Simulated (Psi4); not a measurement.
# NaLi (lithium sodium): BLYP/cc-pVTZ

What is the energy change on altering one bond length of NaLi (lithium sodium) at BLYP/cc-pVTZ? 

The results are computed with Psi4 1.11.

4 further runs of the same task are left out: 2 that didn't finish, 2 set aside as unsound or not needed.

**What is known from experiment.**

LiNa, the free gas-phase molecule: measured properties

Q: How long is the bond?
A: A compiled Li–Na distance is 2.885 Å [7]. Another reference work gives rₑ = 2.81 Å for the X ¹Σ⁺ ground state [6], an old value that is too short beside the usual 2.89 Å. Its rotational constant, Bₑ = 0.396 cm⁻¹ [6], corresponds to the same short bond and is likewise doubtful; the usual value is near 0.376 cm⁻¹.

Q: What is the vibrational frequency?
A: The compiled spectroscopic ωₑ of the ground state is 257.0 cm⁻¹ [6]. This is already a harmonic constant, so it can be set beside a calculated harmonic frequency without an anharmonic correction.

Q: How strongly is the molecule bound?
A: Compiled energies for dissociation are 0.91 eV [2][3] and 86.6 ± 6.3 kJ/mol [4], which agree within the stated uncertainty. The 0.91 eV figure is an older one, slightly above the modern zero-kelvin value. Zero-point energy puts a zero-kelvin dissociation energy about 0.016 eV below the calculated well depth; at room temperature, to which the value in [2] refers, thermal terms of about 0.03 eV act the other way.

Q: What energy is needed to ionise it?
A: The compiled first ionisation energy is 5.05 ± 0.04 eV [1].

Q: What are its electric properties?
A: The compiled dipole moment is 0.463 D [5]. The average ground-state polarizability is 40 × 10⁻²⁴ cm³ [8], an old value better suited to a general check than to a fine test.

Sources

[1] a printed reference work, on gas-phase ionization energies and ion heats of formation
[2] a printed reference work, on covalent bonding in s-state diatomic molecules
[3] a printed reference work, on covalent bonding in simple diatomic molecules
[4] a printed reference work, on dissociation energies of small intermetallic molecules
[5] a printed reference work, on electric dipole moments of small molecules
[6] a printed reference work, on spectroscopic constants of diatomic molecules
[7] a printed reference work, on bond lengths in diatomic and molecular halides and metals
[8] a printed reference work, on average electric dipole polarizabilities of molecules

The runs below aren't set against these values.

### Step 1. Starting point

The species is NaLi (2 atoms), meant as a singlet with charge 0. As SMILES, `[Li][Na]`. Geometry: the measured bond length.

Bond lengths: Li1–Na2 2.810 Å.

### Step 2. Energy and forces at BLYP/cc-pVTZ

Input file calc.py:

```python
import psi4

psi4.set_memory(1600000000)
psi4.set_num_threads(1)
psi4.set_output_file('lina.out', False)

geom = psi4.geometry("""
Li     0.00000000     0.00000000     0.00000000
Na     0.00000000     0.00000000     5.31013041
units bohr
symmetry c1
""")

options = {'basis': 'cc-pVTZ', 'reference': 'rks', 'puream': True, 'e_convergence': 1e-09, 'd_convergence': 1e-08, 'scf_type': 'pk', 'dft_radial_points': 99, 'dft_spherical_points': 590}
psi4.set_options(options)

result, w = psi4.gradient("blyp", return_wfn=True)
psi4.oeprop(w, "QUADRUPOLE", "DIPOLE", "MULLIKEN_CHARGES", title="BLYP")
print('gradient / Eh bohr^-1')
print(result.np.round(6))
print(f'energy = {w.energy():.10f} Eh')
```

On the command line:

```console
$ python calc.py
```

lina.out:

```text
[...]
  Running in c1 symmetry.
[...]
  Nuclear repulsion =    6.214536640730072
[...]
  Multiplicity = 1
[...]
  Nalpha       = 7
  Nbeta        = 7
[...]
    Number of basis functions: 64
[...]
   @RKS iter   1:  -169.76107232821062   -1.13900e-01   1.74139e-03 DIIS/ADIIS
[...]
   @RKS iter  10:  -169.79446095296572   -1.84741e-12   1.42351e-09 DIIS
[...]
    Orbital Energies [Eh]
    ---------------------
    Doubly Occupied:
       1A    -37.990403     2A     -2.051525     3A     -1.883601
       4A     -1.034684     5A     -1.034520     6A     -1.034520
       7A     -0.112739
[...]
  @RKS Final Energy:  -169.79446095296572
   => Energetics <=
    Nuclear Repulsion Energy =              6.2145366407300724
    One-Electron Energy =                -250.0870830009008330
    Two-Electron Energy =                  90.3233652402045095
    DFT Exchange-Correlation Energy =     -16.2452798329994721
    Empirical Dispersion Energy =           0.0000000000000000
    VV10 Nonlocal Energy =                  0.0000000000000000
    Total Energy =                       -169.7944609529657214
[...]
  -Total Gradient:
     Atom            X                  Y                   Z
    ------   -----------------  -----------------  -----------------
       1        0.000000000000    -0.000000000000     0.002085335576
       2       -0.000000000000     0.000000000000    -0.002085142160
[...]
 Multipole Moments:
 ------------------------------------------------------------------------------------
     Multipole            Electronic (a.u.)      Nuclear  (a.u.)        Total (a.u.)
 ------------------------------------------------------------------------------------
 L = 1.  Multiply by 2.5417464519 to convert [e a0] to [Debye]
 Dipole X            :          0.0000000            0.0000000            0.0000000
 Dipole Y            :          0.0000000            0.0000000            0.0000000
 Dipole Z            :         -1.4878104            1.4523474           -0.0354630
 Magnitude           :                                                    0.0354630
 L = 2.  Multiply by 1.3450342976 to convert [e a0^2] to [Debye ang]
 Quadrupole XX       :        -13.8968108            0.0000000          -13.8968108
 Quadrupole XY       :          0.0000000            0.0000000            0.0000000
[...]
  Mulliken Charges: (a.u.)
   Center  Symbol    Alpha    Beta     Spin     Total
       1    LI     1.41007  1.41007  0.00000  0.17985
       2    NA     5.58993  5.58993  0.00000 -0.17985
   Total alpha =  7.00000, Total beta =  7.00000, Total charge =  0.00000
```

Standard output:

```text
gradient / Eh bohr^-1
[[ 0.       -0.        0.002085]
 [-0.        0.       -0.002085]]
energy = -169.7944609530 Eh
```

Wall time 47 s (1 thread of AMD EPYC (Zen 3), shared host); peak memory 0.96 GiB.

### Step 3. The distorted shape, same level

Input file lina.in:

```
memory 1.6 GB

molecule system {
  0 1
  Li
  Na 1 r2

  r2 = 6.182
  symmetry c1
}

set {
  basis                cc-pVTZ
  puream               true
  e_convergence        1e-09
  d_convergence        1e-08
  scf_type             pk
  dft_radial_points    99
  dft_spherical_points 590
}

e_tot, wfn = gradient("blyp", return_wfn=True)
oeprop(wfn, "MULLIKEN_CHARGES", "LOWDIN_CHARGES", "MAYER_INDICES", title="BLYP")
```

On the command line:

```console
$ psi4 -n 1 lina.in lina.out
```

lina.out:

```text
[...]
  Running in c1 symmetry.
[...]
  Nuclear repulsion =    2.824789380800711
[...]
  Multiplicity = 1
[...]
  Nalpha       = 7
  Nbeta        = 7
[...]
    Number of basis functions: 64
[...]
   @RKS iter   1:  -169.68212335227290   -5.31577e-02   1.78729e-03 ADIIS/DIIS
[...]
   @RKS iter  29:  -169.75867838087331   -8.05187e-10   8.30600e-09 DIIS
[...]
    Orbital Energies [Eh]
    ---------------------
    Doubly Occupied:
       1A    -38.019400     2A     -2.078806     3A     -1.909803
       4A     -1.061862     5A     -1.061862     6A     -1.061638
       7A     -0.102206
[...]
  @RKS Final Energy:  -169.75867838087331
   => Energetics <=
    Nuclear Repulsion Energy =              2.8247893808007114
    One-Electron Energy =                -242.9606036187910831
    Two-Electron Energy =                  86.5747892913089601
    DFT Exchange-Correlation Energy =     -16.1976534341918992
    Empirical Dispersion Energy =           0.0000000000000000
    VV10 Nonlocal Energy =                  0.0000000000000000
    Total Energy =                       -169.7586783808733060
[...]
 Multipole Moments:
 ------------------------------------------------------------------------------------
     Multipole            Electronic (a.u.)      Nuclear  (a.u.)        Total (a.u.)
 ------------------------------------------------------------------------------------
 L = 1.  Multiply by 2.5417464519 to convert [e a0] to [Debye]
 Dipole X            :          0.0000000            0.0000000            0.0000000
 Dipole Y            :         -0.0000000            0.0000000           -0.0000000
 Dipole Z            :         -3.0350920            3.1951643            0.1600723
 Magnitude           :                                                    0.1600723
[...]
  -Total Gradient:
     Atom            X                  Y                   Z
    ------   -----------------  -----------------  -----------------
       1        0.000000000000    -0.000000000000    -0.002861701872
       2        0.000000000000    -0.000000000000     0.002861706244
[...]
  Mulliken Charges: (a.u.)
   Center  Symbol    Alpha    Beta     Spin     Total
       1    LI     1.50618  1.50618  0.00000 -0.01237
       2    NA     5.49382  5.49382  0.00000  0.01237
   Total alpha =  7.00000, Total beta =  7.00000, Total charge =  0.00000
  Lowdin Charges: (a.u.)
   Center  Symbol    Alpha    Beta     Spin     Total
       1    LI     1.49161  1.49161  0.00000  0.01677
       2    NA     5.50839  5.50839  0.00000 -0.01677
  Total alpha =  7.00000, Total beta =  7.00000, Total charge =  0.00000
[...]
```

It took 54 s on 1 thread of AMD EPYC (Zen 3), shared host; peak memory 0.96 GiB.

### Step 4. Outcome

Level: BLYP/cc-pVTZ.

| quantity | value |
| --- | --- |
| first shape: total energy | -169.79446 Eh |
| first shape: dipole moment | 0.09 D |
| first shape: HOMO energy | -3.07 eV |
| first shape: LUMO energy | -1.72 eV |
| first shape: HOMO–LUMO gap | 1.34 eV |
| first shape: largest force on an atom | 0.107 eV/Å |
| distorted shape: total energy | -169.75868 Eh |
| distorted shape: dipole moment | 0.41 D |
| distorted shape: HOMO energy | -2.78 eV |
| distorted shape: LUMO energy | -2.58 eV |
| distorted shape: HOMO–LUMO gap | 0.20 eV |
| distorted shape: largest force on an atom | 0.147 eV/Å |
| energy change with the Li1–Na2 bond stretched from 2.810 to 6.182 Å | 0.974 eV |

In words: One bond (distorted shape) is far stretched, which a spin-restricted single reference describes badly; a broken-symmetry solution may lie lower. With the Li1–Na2 bond stretched from 2.810 to 6.182 Å the energy rises by 0.97 eV (93.9 kJ/mol). The first shape isn't relaxed at this level, so the change isn't measured from a minimum. A restricted reference can't describe the breaking bond well at this length.
